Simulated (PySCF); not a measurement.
**SiH2 (SMILES [H][Si][H]): QCISD(T)/DZP-DKH (sfX2C)**

What is the energy change on altering one bond length of SiH2 at QCISD(T)/DZP-DKH (sfX2C)? 

The calculation is run with PySCF 2.14.0.

10 further runs of the same task are left out: 2 that didn't finish, 8 set aside as unsound or not needed.

**Experimental background.**

Silylene is a bent molecule with a singlet ground state, in which silicon keeps a lone pair of largely s character and binds the two hydrogens mainly through its p orbitals, so that the H–Si–H angle lies close to a right angle. Reference works give this angle as 92.5° [1] and, for the effective r₀ structure, 92.1° [4]; the Si–H bond length is given as 0.1516 nm [1].

The compiled rotational constants of the ground vibrational level are A₀ = 8.096 cm⁻¹, B₀ = 7.021 cm⁻¹ and C₀ = 3.700 cm⁻¹ [4]. Zero-point motion lowers them slightly, by roughly 2% or less, from the constants of the static equilibrium geometry.

The lone pair also governs the lowest singlet excitation, Ã ¹B₁ ← X̃¹A₁, which promotes one of its electrons into the empty out-of-plane p orbital. Laser-induced fluorescence in silane or disilane plasmas uses excitation at 580 nm [5]. This wavelength pumps a single vibronic band, and is neither an absorption maximum nor a vertical excitation energy.

For the energy of forming the molecule from the elements, a reference work gives an enthalpy of 273 ± 2 kJ/mol for the singlet at 298 K [3]. Older compiled values are lower: kinetic work is quoted at 243, 248, 254 ± 5 and 256 ± 5 kJ/mol [1], and another compilation gives 245.2 ± 15 kJ/mol at 298 K [2]. Later work supports a value near 273 kJ/mol, which is therefore the one to set beside a calculation. The comparison requires the singlet state, since the triplet lies well above it. As compiled figures, these values suit a general check of structure and energetics better than a fine test of method.

Sources

[1] a printed reference work, on structures and heats of formation of silylenes
[2] a printed reference work, on heats of formation of free radicals
[3] a printed reference work, on enthalpies of formation of free radicals
[4] a printed reference work, on rotational constants and geometry of small molecules
[5] a printed reference work, on laser-induced fluorescence detection of plasma species

This is context; the session makes no direct comparison.

## Step 1: The structure to begin with

SiH2 has 3 atoms, charge 0, and is taken as a singlet. SMILES: `[H][Si][H]`. The shape is that of a GFN2-xTB optimisation.

Bond lengths: Si1–H2 1.486 Å, Si1–H3 1.485 Å. Angles: H2–Si1–H3 97.1°.

## Step 2: A single-point energy at QCISD(T)/DZP-DKH (sfX2C)

job.py

```python
# SiH2
from pyscf import gto, cc

mol = gto.Mole()
mol.atom = '''
Si   0.005220  -0.008160  -0.655700
H    1.110230  -0.020010   0.337410
H   -1.115450   0.028170   0.318290
'''
mol.verbose = 4
mol.symmetry = True
mol.basis = 'dzp-dkh'
mol.max_memory = 1860
mol.build()

myscf = mol.RHF()
myscf = myscf.sfx2c1e()
myscf.kernel()

mycc = cc.QCISD(myscf, frozen=5)
mycc.kernel()
e_t = mycc.qcisd_t()
e_tot = mycc.e_tot + e_t
print('E = %.10f Eh' % e_tot)
dip = myscf.dip_moment()
pop, q = myscf.mulliken_pop()
```

The run is started by

```console
$ OMP_NUM_THREADS=1 python job.py
```

The program printed:

```text
PySCF version 2.14.0

[INPUT] num. atoms = 3
[INPUT] num. electrons = 16
[INPUT] charge = 0
[INPUT] spin (= nelec alpha-beta = 2S) = 0
[INPUT] symmetry True subgroup None
[INPUT] Mole.unit = angstrom
[INPUT] Symbol           X                Y                Z      unit          X                Y                Z       unit  Magmom
[INPUT]  1 Si     0.005220000000  -0.008160000000  -0.655700000000 AA    0.009864370370  -0.015420165176  -1.239093419877 Bohr   0.0
[INPUT]  2 H      1.110230000000  -0.020010000000   0.337410000000 AA    2.098030635276  -0.037813419753   0.637612491689 Bohr   0.0
[INPUT]  3 H     -1.115450000000   0.028170000000   0.318290000000 AA   -2.107895005646   0.053233584929   0.601480928188 Bohr   0.0

nuclear repulsion = 10.2121888492517
point group symmetry = Cs
symmetry origin: [ 0.0080148  -0.01252888 -1.0067634 ]
symmetry axis x: [-0.00909686  0.01246796  0.99988089]
symmetry axis y: [ 0.99972214 -0.02163177  0.00936515]
symmetry axis z: [-0.02174596 -0.99968826  0.01226772]
num. orbitals of irrep A' = 26
num. orbitals of irrep A" = 8
number of shells = 18
number of NR pGTOs = 58
number of NR cGTOs = 34
basis = dzp-dkh
ecp = {}

[... 41 lines left out ...]
converged SCF energy = -290.616781048917
[... 11 lines left out ...]
Init t2, MP2 energy = -290.705115080295  E_corr(MP2) -0.0883340313780089
[... 10 lines left out ...]
QCISD converged
[... 3 lines left out ...]
Dipole moment(X, Y, Z, Debye): -0.00511,  0.00622,  0.49768
 ** Mulliken pop  **
pop of  0 Si 1s           0.39805
pop of  0 Si 2s           1.95462
pop of  0 Si 3s           0.80659
pop of  0 Si 4s           0.68703
pop of  0 Si 5s           0.14142
pop of  0 Si 6s           1.03643
pop of  0 Si 7s           0.66467
pop of  0 Si 2px          1.78305
pop of  0 Si 2py          1.75996
pop of  0 Si 2pz          1.79060
pop of  0 Si 3px          0.23002
pop of  0 Si 3py          0.23549
pop of  0 Si 3pz          0.23087
pop of  0 Si 4px          0.48079
pop of  0 Si 4py          0.00494
pop of  0 Si 4pz          0.62940
pop of  0 Si 5px          0.21968
pop of  0 Si 5py          0.00013
pop of  0 Si 5pz          0.56102
pop of  0 Si 3dxy         0.00005
pop of  0 Si 3dyz         0.00005
pop of  0 Si 3dz^2        0.00494
pop of  0 Si 3dxz         0.09328
pop of  0 Si 3dx2-y2      0.02061
pop of  1 H 1s            0.74948
pop of  1 H 2s            0.37236
pop of  1 H 2px           0.00570
pop of  1 H 2py           0.00000
pop of  1 H 2pz           0.00560
pop of  2 H 1s            0.74970
pop of  2 H 2s            0.37214
pop of  2 H 2px           0.00585
pop of  2 H 2py           0.00001
pop of  2 H 2pz           0.00546
 ** Mulliken atomic charges  **
charge of    0Si =      0.26631
charge of    1H =     -0.13314
charge of    2H =     -0.13316
```

It took 0.91 s on 1 thread of Intel Xeon Platinum 8375C at 2.90GHz (Ice Lake), shared host; peak memory 0.12 GiB.

## Step 3: The distorted shape

run.py

```python
from pyscf import gto, scf, cc

system = gto.M(
    atom='''
Si    -0.106847    -0.004527    -0.558301
H      0.998163    -0.016377     0.434809
H     -1.115450     0.028170     0.318290
''',
    basis='dzp-dkh',
    verbose=4,
    symmetry=True,
    max_memory=1860,
)

hf = scf.RHF(system)
hf = hf.sfx2c1e()
hf.kernel()

mycc = cc.QCISD(hf, frozen=5)
mycc.kernel()
e_t = mycc.qcisd_t()
e_final = mycc.e_tot + e_t
print('E = %.10f Eh' % e_final)
dip = hf.dip_moment()
pop, q = hf.mulliken_pop()
```

The run is started by

```console
$ OMP_NUM_THREADS=1 python run.py
```

The program printed:

```text
PySCF version 2.14.0

[INPUT] num. atoms = 3
[INPUT] num. electrons = 16
[INPUT] charge = 0
[INPUT] spin (= nelec alpha-beta = 2S) = 0
[INPUT] symmetry True subgroup None
[INPUT] Mole.unit = angstrom
[INPUT] Symbol           X                Y                Z      unit          X                Y                Z       unit  Magmom
[INPUT]  1 Si    -0.106847000000  -0.004527000000  -0.558301000000 AA   -0.201911567231  -0.008554790166  -1.055035985071 Bohr   0.0
[INPUT]  2 H      0.998163000000  -0.016377000000   0.434809000000 AA    1.886254697674  -0.030948044742   0.821669926496 Bohr   0.0
[INPUT]  3 H     -1.115450000000   0.028170000000   0.318290000000 AA   -2.107895005646   0.053233584929   0.601480928188 Bohr   0.0

nuclear repulsion = 10.7786623344129
point group symmetry = Cs
symmetry origin: [-0.19052514 -0.0060926  -0.83420956]
symmetry axis x: [-0.25738722  0.01745504  0.96615068]
symmetry axis y: [ 0.96606363 -0.01785232  0.25768656]
symmetry axis z: [ 0.02174596  0.99968826 -0.01226772]
num. orbitals of irrep A' = 26
num. orbitals of irrep A" = 8
number of shells = 18
number of NR pGTOs = 58
number of NR cGTOs = 34
basis = dzp-dkh
ecp = {}

[... 41 lines left out ...]
converged SCF energy = -290.603936483483
[... 11 lines left out ...]
Init t2, MP2 energy = -290.692357467979  E_corr(MP2) -0.0884209844962085
[... 10 lines left out ...]
QCISD converged
[... 3 lines left out ...]
Dipole moment(X, Y, Z, Debye): -0.27716,  0.01496,  0.72768
 ** Mulliken pop  **
pop of  0 Si 1s           0.39803
pop of  0 Si 2s           1.95496
pop of  0 Si 3s           0.80656
pop of  0 Si 4s           0.68707
pop of  0 Si 5s           0.14135
pop of  0 Si 6s           1.00974
pop of  0 Si 7s           0.65658
pop of  0 Si 2px          1.78447
pop of  0 Si 2py          1.75928
pop of  0 Si 2pz          1.79182
pop of  0 Si 3px          0.23207
pop of  0 Si 3py          0.23615
pop of  0 Si 3pz          0.23222
pop of  0 Si 4px          0.48585
pop of  0 Si 4py          0.00496
pop of  0 Si 4pz          0.64388
pop of  0 Si 5px          0.20170
pop of  0 Si 5py          0.00012
pop of  0 Si 5pz          0.56099
pop of  0 Si 3dxy         0.00005
pop of  0 Si 3dyz         0.00005
pop of  0 Si 3dz^2        0.00530
pop of  0 Si 3dxz         0.09012
pop of  0 Si 3dx2-y2      0.01910
pop of  1 H 1s            0.74933
pop of  1 H 2s            0.37606
pop of  1 H 2px           0.00561
pop of  1 H 2py           0.00000
pop of  1 H 2pz           0.00561
pop of  2 H 1s            0.82460
pop of  2 H 2s            0.32001
pop of  2 H 2px           0.00828
pop of  2 H 2py           0.00001
pop of  2 H 2pz           0.00807
 ** Mulliken atomic charges  **
charge of    0Si =      0.29758
charge of    1H =     -0.13661
charge of    2H =     -0.16097
```

Run time: 0.81 s. Hardware: 1 thread of Intel Xeon Platinum 8375C at 2.90GHz (Ice Lake), shared host; peak memory 0.11 GiB.

## Step 4: Summary of results

Level: QCISD(T)/DZP-DKH (sfX2C), 5 core orbitals frozen.

```
                                                          quantity          value
                                         first shape: total energy  -290.73512 Eh
                 first shape: dipole moment (Hartree–Fock density)         0.50 D
                  first shape: HOMO energy (Hartree–Fock orbitals)       -8.96 eV
                  first shape: LUMO energy (Hartree–Fock orbitals)        0.30 eV
                first shape: HOMO–LUMO gap (Hartree–Fock orbitals)        9.26 eV
          first shape: correlation energy (5 core orbitals frozen)     -118.3 mEh
                                       first shape: (T) correction      -2.23 mEh
                                        first shape: T1 diagnostic          0.014
                                     distorted shape: total energy  -290.72202 Eh
             distorted shape: dipole moment (Hartree–Fock density)         0.78 D
              distorted shape: HOMO energy (Hartree–Fock orbitals)       -8.87 eV
              distorted shape: LUMO energy (Hartree–Fock orbitals)        0.35 eV
            distorted shape: HOMO–LUMO gap (Hartree–Fock orbitals)        9.22 eV
      distorted shape: correlation energy (5 core orbitals frozen)     -118.1 mEh
                                   distorted shape: (T) correction      -2.15 mEh
                                    distorted shape: T1 diagnostic          0.013
energy change with the Si1–H3 bond shortened from 1.485 to 1.337 Å       0.357 eV
```

With the Si1–H3 bond shortened from 1.485 to 1.337 Å the energy rises by 0.36 eV (8.2 kcal/mol). The first shape isn't relaxed at this level, so the change isn't measured from a minimum. The triples (first shape) make up 1.9 % of the correlation energy. Mulliken charges (distorted shape) of the mean-field density run from -0.16 on H3 to +0.30 on Si1; they depend strongly on the basis. The triples (distorted shape) make up 1.8 % of the correlation energy.
